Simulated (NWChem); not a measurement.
# SiCl2 (SMILES Cl[Si]Cl): MP3/pcseg-1, part 2 of 2

NWChem 7.3.0. The steps go on from the part before.

**3. The doublet cation, same level**

Input file cl2si.xyz:

```xyz
3
Cl2Si
Si     0.005140    -0.006950    -0.869340
Cl     1.581630    -0.018940     0.444080
Cl    -1.586770     0.025890     0.425270
```

Input file run.py:

```python
from ase.io import read
from ase.calculators.nwchem import NWChem

system = read('cl2si.xyz')

calc = NWChem(
    label='cl2si',
    theory='tce',
    memory='2200 mb',
    basis='pcseg-1',
    basispar='spherical',
    charge=1,
    scf={'nopen': '1', 'uhf': None, 'thresh': '1e-06', 'maxiter': '80', 'direct': None},
    tce={'scf': None, 'mbpt3': None, 'freeze': 'core 15', 'maxiter': '100'},
    task='energy',
)
system.calc = calc

print(f"energy = {system.get_potential_energy():.6f} eV")
```

Command:

```bash
$ export ASE_NWCHEM_COMMAND="nwchem PREFIX.nwi > PREFIX.nwo"
$ python run.py
```

The log of the run:

```text
energy = -32868.749244 eV
```

The calculator wrote cl2si.nwi:

```
title "cl2si"

permanent_dir cl2si

scratch_dir cl2si

start cl2si

geometry units angstrom nocenter noautosym noautoz
  Si 5.1399999999999996e-03 -6.9499999999999996e-03 -8.6934000000000000e-01
  Cl 1.5816300000000001e+00 -1.8939999999999999e-02 4.4407999999999997e-01
  Cl -1.5867700000000000e+00 2.5890000000000000e-02 4.2526999999999998e-01
end

charge 1

memory 2200 mb

basis spherical noprint
   * library pcseg-1
end

scf
  nopen 1
  uhf
  thresh 1e-06
  maxiter 80
  direct
end
tce
  scf
  mbpt3
  freeze core 15
  maxiter 100
end

task tce energy
```

cl2si.nwo:

```text
Northwest Computational Chemistry Package (NWChem) 7.3.0
             --------------------------------------------------------

           Job information
           ---------------

    nwchem branch   = 7.3.0
    use scalapack   = T
    input           = cl2si.nwi
    prefix          = cl2si.
    data base       = cl2si/cl2si.db
    status          = startup
    nproc           =        1

           Memory information
           ------------------

    heap     =     72089598 doubles =      550.0 Mbytes
    stack    =     72089595 doubles =      550.0 Mbytes
    global   =    144179200 doubles =     1100.0 Mbytes (distinct from heap & stack)
    total    =    288358393 doubles =     2200.0 Mbytes
    verify   = yes
    hardfail = no

           Directory information
           ---------------------

  0 permanent = cl2si
  0 scratch   = cl2si

                                NWChem Input Module
                                -------------------

                                       cl2si
                                       -----

 Scaling coordinates for geometry "geometry" by  1.889725989
 (inverse scale =  0.529177249)

                             Geometry "geometry" -> ""
                             -------------------------

 Output coordinates in angstroms (scale by  1.889725989 to convert to a.u.)

  No.       Tag          Charge          X              Y              Z
 ---- ---------------- ---------- -------------- -------------- --------------
    1 Si                  14.0000     0.00514000    -0.00695000    -0.86934000
    2 Cl                  17.0000     1.58163000    -0.01894000     0.44408000
    3 Cl                  17.0000    -1.58677000     0.02589000     0.42527000

      Atomic Mass
      -----------

      Si                27.976930
      Cl                34.968850

 Effective nuclear repulsion energy (a.u.)     171.0119910714

            Nuclear Dipole moment (a.u.)
            ----------------------------
        X                 Y               Z
 ---------------- ---------------- ----------------
    -0.0291395747     0.0394007869     4.9287644262

            XYZ format geometry
            -------------------
     3
 geometry
 Si                    0.00514000    -0.00695000    -0.86934000
 Cl                    1.58163000    -0.01894000     0.44408000
 Cl                   -1.58677000     0.02589000     0.42527000

 ==============================================================================
                                internuclear distances
 ------------------------------------------------------------------------------
       center one      |      center two      | atomic units |  angstroms
 ------------------------------------------------------------------------------
    2 Cl               |   1 Si               |     3.87764  |     2.05196
    3 Cl               |   1 Si               |     3.87798  |     2.05214
 ------------------------------------------------------------------------------
                         number of included internuclear distances:          2
 ==============================================================================

 ==============================================================================
                                 internuclear angles
 ------------------------------------------------------------------------------
        center 1       |       center 2       |       center 3       |  degrees
 ------------------------------------------------------------------------------
    2 Cl               |   1 Si               |   3 Cl               |   101.09
 ------------------------------------------------------------------------------
                            number of included internuclear angles:          1
 ==============================================================================

                                 NWChem SCF Module
                                 -----------------

                                       cl2si

  ao basis        = "ao basis"
  functions       =    54
  atoms           =     3
  alpha electrons =    24
  beta  electrons =    23
  charge          =   1.00
  wavefunction    = UHF
  input vectors   = atomic
  output vectors  = cl2si/cl2si.movecs
  use symmetry    = F
  symmetry adapt  = F

[... 19 lines left out ...]
 Total energy =   -1192.328202
 1-e energy   =   -1969.719506
 2-e energy   =     606.379312
[... 6 lines left out ...]
         Quadratically convergent UHF
[... 1 line left out ...]
 Convergence threshold     :          1.000E-06
[... 12 lines left out ...]
       Final UHF  results
[... 2 lines left out ...]
         Total SCF energy =  -1207.560496227991
      One electron energy =  -2000.016076788346
      Two electron energy =    621.443589488959
 Nuclear repulsion energy =    171.011991071396
[... 7 lines left out ...]
          Final alpha eigenvalues
[... 38 lines left out ...]
          Final beta eigenvalues
[... 38 lines left out ...]
                    UHF Final Alpha Molecular Orbital Analysis
[... 229 lines left out ...]
                     UHF Final Beta Molecular Orbital Analysis
[... 257 lines left out ...]
   Mulliken analysis of the beta density
   -------------------------------------

    Atom       Charge   Shell Charges
 -----------   ------   -------------------------------------------------------
    1 Si  14     6.07   1.00  1.00  0.44  0.05  3.00  0.51 -0.02  0.09
    2 Cl  17     8.46   1.00  1.00  0.62  0.37  3.00  1.80  0.67  0.02
    3 Cl  17     8.46   1.00  1.00  0.62  0.37  3.00  1.80  0.67  0.02

   Mulliken analysis of the spin density
   -------------------------------------

    Atom       Charge   Shell Charges
 -----------   ------   -------------------------------------------------------
    1 Si  14     0.70   0.00  0.00  0.23  0.09  0.00  0.34  0.02  0.00
    2 Cl  17     0.15  -0.00  0.00  0.00 -0.01  0.00  0.15  0.00 -0.00
    3 Cl  17     0.15  -0.00  0.00  0.00 -0.01  0.00  0.15  0.00 -0.00

       Multipole analysis of the density wrt the origin
       ------------------------------------------------

     L   x y z        total         alpha         beta         nuclear
     -   - - -        -----         -----         ----         -------
     0   0 0 0      1.000000    -24.000000    -23.000000     48.000000

     1   1 0 0      0.009843      0.013964      0.025019     -0.029140
[... 8 lines of this table left out ...]
     2   0 0 2    -20.979070    -45.123480    -36.590738     60.735148

                   NWChem Extensible Many-Electron Theory Module
                   ---------------------------------------------

              ======================================================
                   This portion of the program was automatically
                  generated by a Tensor Contraction Engine (TCE).
                  The development of this portion of the program
                 and TCE was supported by US Department of Energy,
                Office of Science, Office of Basic Energy Science.
                      TCE is a product of Battelle and PNNL.
              ======================================================

                                       cl2si

            General Information
            -------------------
      Number of processors :     1
         Wavefunction type : Unrestricted Hartree-Fock
          No. of electrons :    47
           Alpha electrons :    24
            Beta electrons :    23
           No. of orbitals :   108
            Alpha orbitals :    54
             Beta orbitals :    54
        Alpha frozen cores :    15
         Beta frozen cores :    15
     Alpha frozen virtuals :     0
      Beta frozen virtuals :     0
         Spin multiplicity : doublet
    Number of AO functions :    54
       Number of AO shells :    24
        Use of symmetry is : off
      Symmetry adaption is : off
         Schwarz screening : 0.10D-09

          Correlation Information
          -----------------------
          Calculation type : Third-order tensor many-body perturbation theory
   Perturbative correction : none
            Max iterations :      100
        Residual threshold : 0.10D-06
     T(0) DIIS level shift : 0.00D+00
     L(0) DIIS level shift : 0.00D+00
     T(1) DIIS level shift : 0.00D+00
     L(1) DIIS level shift : 0.00D+00
     T(R) DIIS level shift : 0.00D+00
     T(I) DIIS level shift : 0.00D+00
   CC-T/L Amplitude update :  5-th order DIIS
                I/O scheme : Global Array Library
        L-threshold :  0.10D-06
        EOM-threshold :  0.10D-06
 no EOMCCSD initial starts read in
 TCE RESTART OPTIONS
 READ_INT:   F
 WRITE_INT:  F
 READ_TA:    F
 WRITE_TA:   F
 READ_XA:    F
 WRITE_XA:   F
 READ_IN3:   F
 WRITE_IN3:  F
 SLICE:      F
 D4D5:       F
 quantumc:   F
 qrotation:  F
 pwtce:      F
 qducc:      F
 nacto:                         0
 nrotv:                         0
 nrot:                          0

            Memory Information
            ------------------
          Available GA space size is     144173368 doubles
          Available MA space size is     144176004 doubles

 Maximum block size        32 doubles

 tile_dim =     31

 Block   Spin    Irrep     Size     Offset   Alpha
 -------------------------------------------------
   1    alpha     a      9 doubles       0       1
   2    beta      a      8 doubles       9       2
   3    alpha     a     30 doubles      17       3
   4    beta      a     31 doubles      47       4

 Global array virtual files algorithm will be used

 Parallel file system coherency ......... OK

 Fock matrix recomputed
 1-e file size   =             3042
 1-e file name   = cl2si/cl2si.f1

 tce_ao2e: fast2e=1
 half-transformed integrals in memory

 2-e (intermediate) file size =        11795220
 2-e (intermediate) file name = cl2si/cl2si.v2i

 tce_mo2e: fast2e=1
 2-e integrals stored in memory

 2-e file size   =          5498971
 2-e file name   = cl2si/cl2si.v2
 T1-number-of-tasks                    2

 t1 file size   =              518
 t1 file name   = cl2si/cl2si.t1
 t1 file handle =       -998
 T2-number-of-boxes                    3

 t2 file size   =           201364
 t2 file name   = cl2si/cl2si.t2
 t2 file handle =       -995

 MBPT(2) iterations
 --------------------------------------------------------
 Iter          Residuum       Correlation     Cpu    Wall
 --------------------------------------------------------
    1   0.0000002665768  -0.3179736236107     0.0     0.0
    2   0.0000000000005  -0.3179736301704     0.0     0.0
 --------------------------------------------------------
 Iterations converged
 MBPT(2) correlation energy / hartree =        -0.317973630170376
 MBPT(2) total energy / hartree       =     -1207.878469858161679

 MBPT(3) iterations
 --------------------------------------------------------
 Iter          Residuum       Correlation     Cpu    Wall
 --------------------------------------------------------
    1   0.1295884503668   0.0000000000000     0.0     0.0
    2   0.0000000905497  -0.0257954731962     0.0     0.0
 --------------------------------------------------------
 Iterations converged
 MBPT(3) correlation energy / hartree =        -0.025795473196195
 MBPT(3) total energy / hartree       =     -1207.904265331357919

 Task  times  cpu:        7.8s     wall:        7.8s
 Total times  cpu:        7.9s     wall:        7.9s
```

Run time: 9 s. Hardware: 1 thread of AMD EPYC 7B13 (Zen 3), shared host; peak memory 0.23 GiB.

**4. Outcome**

The summary covers parts 1 to 2.

At MP3/pcseg-1, 15 core orbitals frozen:

| quantity | value |
| --- | --- |
| singlet SiCl2: total energy | -1208.26778 Eh |
| singlet SiCl2: HOMO energy (Hartree–Fock orbitals) | -10.29 eV |
| singlet SiCl2: LUMO energy (Hartree–Fock orbitals) | 0.07 eV |
| singlet SiCl2: HOMO–LUMO gap (Hartree–Fock orbitals) | 10.36 eV |
| singlet SiCl2: correlation energy (15 core orbitals frozen) | -363.7 mEh |
| doublet cation: total energy | -1207.90427 Eh |
| doublet cation: HOMO energy (Hartree–Fock orbitals) (highest over α and β) | -18.57 eV |
| doublet cation: LUMO energy (Hartree–Fock orbitals) (lowest over α and β) | -8.45 eV |
| doublet cation: correlation energy (15 core orbitals frozen) | -343.8 mEh |
| doublet cation: ⟨S²⟩ of the reference determinant | 0.765 |
| vertical ionisation energy (to the doublet cation) | 9.892 eV |

In words: The vertical ionisation energy comes to 9.89 eV (228 kcal/mol). Mulliken charges (singlet SiCl2) run from -0.34 on Cl2 to +0.67 on Si1. Mulliken charges (doublet cation) run from -0.08 on Cl2 to +1.16 on Si1; they depend strongly on the basis.
